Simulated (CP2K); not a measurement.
**GeO (SMILES [O]=[Ge]) at GFN2-xTB**

What is the vertical ionisation energy of GeO at GFN2-xTB? 

The results are computed with CP2K 2026.2.

11 further runs of the same task are left out: 11 that didn't finish.

**What is known from experiment.**

Germanium monoxide is a closed-shell diatomic with ten valence electrons, isovalent with CO and SiO, and it has a short, strong and polar multiple bond.

The equilibrium Ge–O distance in the X ¹Σ⁺ ground state, compiled from spectroscopy, is 1.625 Å [2]. Two other reference works give 1.651 Å [3] and 1.650 Å [4] for the gaseous molecule. These are old values, too long by about 0.03 Å, and the shorter distance is the one to set beside a computed equilibrium geometry.

The harmonic wavenumber ωₑ of the ground state is 986.49 cm⁻¹, also a compiled spectroscopic value [2]. The observed stretching fundamental of ⁷⁴Ge¹⁶O in an inert gas matrix is 973 cm⁻¹ [5]. The two are different quantities: anharmonicity lowers the fundamental by roughly 9 cm⁻¹, and the matrix can shift it further. A harmonic calculation therefore belongs beside ωₑ.

For the strength of the bond, reference works give 669 kJ/mol [6] and, in an older compilation, a dissociation energy of 6.89 eV [7]; on a common scale they differ by about 4 kJ/mol. Both are somewhat higher than the later accepted value of roughly 660 kJ/mol. The polarity of the bond appears in a total dipole moment of 3.282 D for the gaseous molecule [1].

The compiled standard entropy of the gas, 219.91 J/(mol K) [8], is an old value, lower than later tables by about 4 J/(mol K).

Sources

[1] a printed reference work, on electric dipole moments of small molecules
[2] a printed reference work, on spectroscopic constants of ground-state diatomic molecules
[3] a printed reference work, on bond energies and lengths of gaseous monoxides
[4] a printed reference work, on bond properties of heteronuclear diatomic molecules
[5] a printed reference work, on vibrational frequencies of diatomic molecules and radicals
[6] a printed reference work, on melting points, boiling points and bond dissociation energies
[7] a printed reference work, on electron affinities and diatomic molecule dissociation energies
[8] a printed reference work, on germanium electrode potentials and thermodynamic data

This is context; the session makes no direct comparison.

**1. Starting point**

GeO: 2 atoms, total charge 0, spin state singlet. SMILES: `[O]=[Ge]`. The coordinates come from a PBE0-D4/def2-TZVP relaxation.

Bond lengths: O1–Ge2 1.623 Å.

**2. A single-point energy at GFN2-xTB**

Contents of molecule.inp:

```
&GLOBAL
    PROJECT_NAME molecule
    RUN_TYPE ENERGY
    PRINT_LEVEL MEDIUM
&END
&FORCE_EVAL
    METHOD QUICKSTEP
    &DFT
        &QS
            METHOD XTB
            EPS_DEFAULT 1.0E-10
            &XTB
                GFN_TYPE TBLITE
                &TBLITE
                    METHOD GFN2
                &END
                CHECK_ATOMIC_CHARGES F
            &END
        &END
        &POISSON
            PERIODIC NONE
            POISSON_SOLVER ANALYTIC
        &END
        &SCF
            SCF_GUESS ATOMIC
            EPS_SCF 1.0E-06
            MAX_SCF 150
            ADDED_MOS 2
            &DIAGONALIZATION
                ALGORITHM STANDARD
            &END
            &MIXING
                METHOD DIRECT_P_MIXING
                ALPHA 0.4
            &END
        &END
        &PRINT
            &MOMENTS
                PERIODIC F
                REFERENCE COM
                MAX_MOMENT 1
            &END
            &MO ON
                ENERGIES T
                OCCUPATION_NUMBERS T
                NDIGITS 6
                &EACH
                    QS_SCF 0
                &END
                ADD_LAST NUMERIC
            &END
            &HIRSHFELD OFF
            &END
        &END
    &END
    &SUBSYS
        &CELL
            ABC 12 12 13.6
            PERIODIC NONE
        &END
        &COORD
            O      6.000000     6.000000     5.988715
            Ge     6.000000     6.000000     7.611285
        &END
    &END
&END
```

Command:

```sh
OMP_NUM_THREADS=1 cp2k.psmp molecule.inp > molecule.out
```

Output:

```text
CP2K| version string:                                       CP2K version 2026.2
[...]
 GLOBAL| Method name                                                        CP2K
[...]
 GLOBAL| Run type                                                         ENERGY
[...]
                             - Atoms:                                          2
[...]
                             - Spherical basis functions:                     13
[...]
 Number of electrons:                                                         10
[...]
  *** SCF run converged in    19 steps ***
[...]
  Fermi energy:                                                -0.29385853993944
[...]
 TB_DIPOLE| Moment [Debye]         -0.00000000      -0.00000000       3.17875460
 TB_DIPOLE| Derivative [a.u.]       0.00000000       0.00000000       0.00000000
[...]
 ENERGY| Total FORCE_EVAL ( QS ) energy [hartree]             -6.045368894324095
[...]
```

Wall time 0.26 s (1 thread of Arm Neoverse V1, shared host).

**3. The doublet cation**

Contents of molecule.inp:

```
&GLOBAL
  PROJECT molecule
  RUN_TYPE ENERGY
  PRINT_LEVEL MEDIUM
&END GLOBAL
&FORCE_EVAL
  METHOD Quickstep
  &DFT
    CHARGE 1
    MULTIPLICITY 2
    SPIN_POLARIZED T
    &QS
      METHOD XTB
      EPS_DEFAULT 1.0E-10
      &XTB
        GFN_TYPE TBLITE
        &TBLITE
          METHOD GFN2
        &END TBLITE
        CHECK_ATOMIC_CHARGES F
      &END XTB
    &END QS
    ! no periodic images
    &POISSON
      PERIODIC NONE
      POISSON_SOLVER ANALYTIC
    &END POISSON
    ! SCF settings
    &SCF
      SCF_GUESS ATOMIC
      EPS_SCF 1.0E-06
      MAX_SCF 150
      ADDED_MOS 4
      &DIAGONALIZATION
        ALGORITHM STANDARD
      &END DIAGONALIZATION
      &MIXING
        METHOD DIRECT_P_MIXING
        ALPHA 0.4
      &END MIXING
      &SMEAR ON
        METHOD FERMI_DIRAC
        ELECTRONIC_TEMPERATURE [K] 300
        FIXED_MAGNETIC_MOMENT 1.0
      &END SMEAR
    &END SCF
    ! extra output
    &PRINT
      &MOMENTS
        PERIODIC F
        REFERENCE COM
        MAX_MOMENT 1
      &END MOMENTS
      &MO ON
        ENERGIES T
        OCCUPATION_NUMBERS T
        NDIGITS 6
        &EACH
          QS_SCF 0
        &END EACH
        ADD_LAST NUMERIC
      &END MO
      &HIRSHFELD OFF
      &END HIRSHFELD
    &END PRINT
  &END DFT
  ! atoms, cell and kinds
  &SUBSYS
    ! box in angstrom
    &CELL
      ABC [angstrom] 12 12 13.6
      PERIODIC NONE
    &END CELL
    &COORD
      O      6.000000     6.000000     5.988715
      Ge     6.000000     6.000000     7.611285
    &END COORD
  &END SUBSYS
&END FORCE_EVAL
```

Command:

```sh
OMP_NUM_THREADS=1 cp2k.psmp -i molecule.inp -o molecule.out
```

Output:

```text
CP2K| version string:                                       CP2K version 2026.2
[...]
 GLOBAL| Method name                                                        CP2K
[...]
 GLOBAL| Run type                                                         ENERGY
[...]
                             - Atoms:                                          2
[...]
                             - Spherical basis functions:                     13
[...]
 Number of electrons:                                                          5
[...]
  *** SCF run converged in    22 steps ***
[...]
  Fermi energy:                                                -0.74439112234372
[...]
 TB_DIPOLE| Moment [Debye]          0.00000000       0.00000000       0.32710900
 TB_DIPOLE| Derivative [a.u.]       0.00000000       0.00000000       0.00000000
[...]
 ENERGY| Total FORCE_EVAL ( QS ) energy [hartree]             -5.425396716478565
[...]
```

It took 0.3 s on 1 thread of Arm Neoverse V1, shared host.

**4. Summary of results**

Level: GFN2-xTB.

```
                                              quantity         value
                             singlet GeO: total energy   -6.04537 Eh
singlet GeO: dipole moment (from atomic charges alone)        3.18 D
                              singlet GeO: HOMO energy     -11.68 eV
                              singlet GeO: LUMO energy      -7.06 eV
                            singlet GeO: HOMO–LUMO gap       4.61 eV
                        singlet GeO: dispersion energy  -1.38 kJ/mol
                          doublet cation: total energy   -5.42540 Eh
    doublet cation: HOMO energy (highest over α and β)     -22.79 eV
     doublet cation: LUMO energy (lowest over α and β)     -22.07 eV
                     doublet cation: dispersion energy  -1.05 kJ/mol
    vertical ionisation energy (to the doublet cation)     16.870 eV
```

**Reading.** The vertical ionisation energy comes to 16.87 eV (389 kcal/mol). No empirical shift is applied, and without it xTB methods put this difference several eV too high. The dipole (singlet GeO) comes from point charges on the atoms alone, without atomic dipoles, so it is partial.
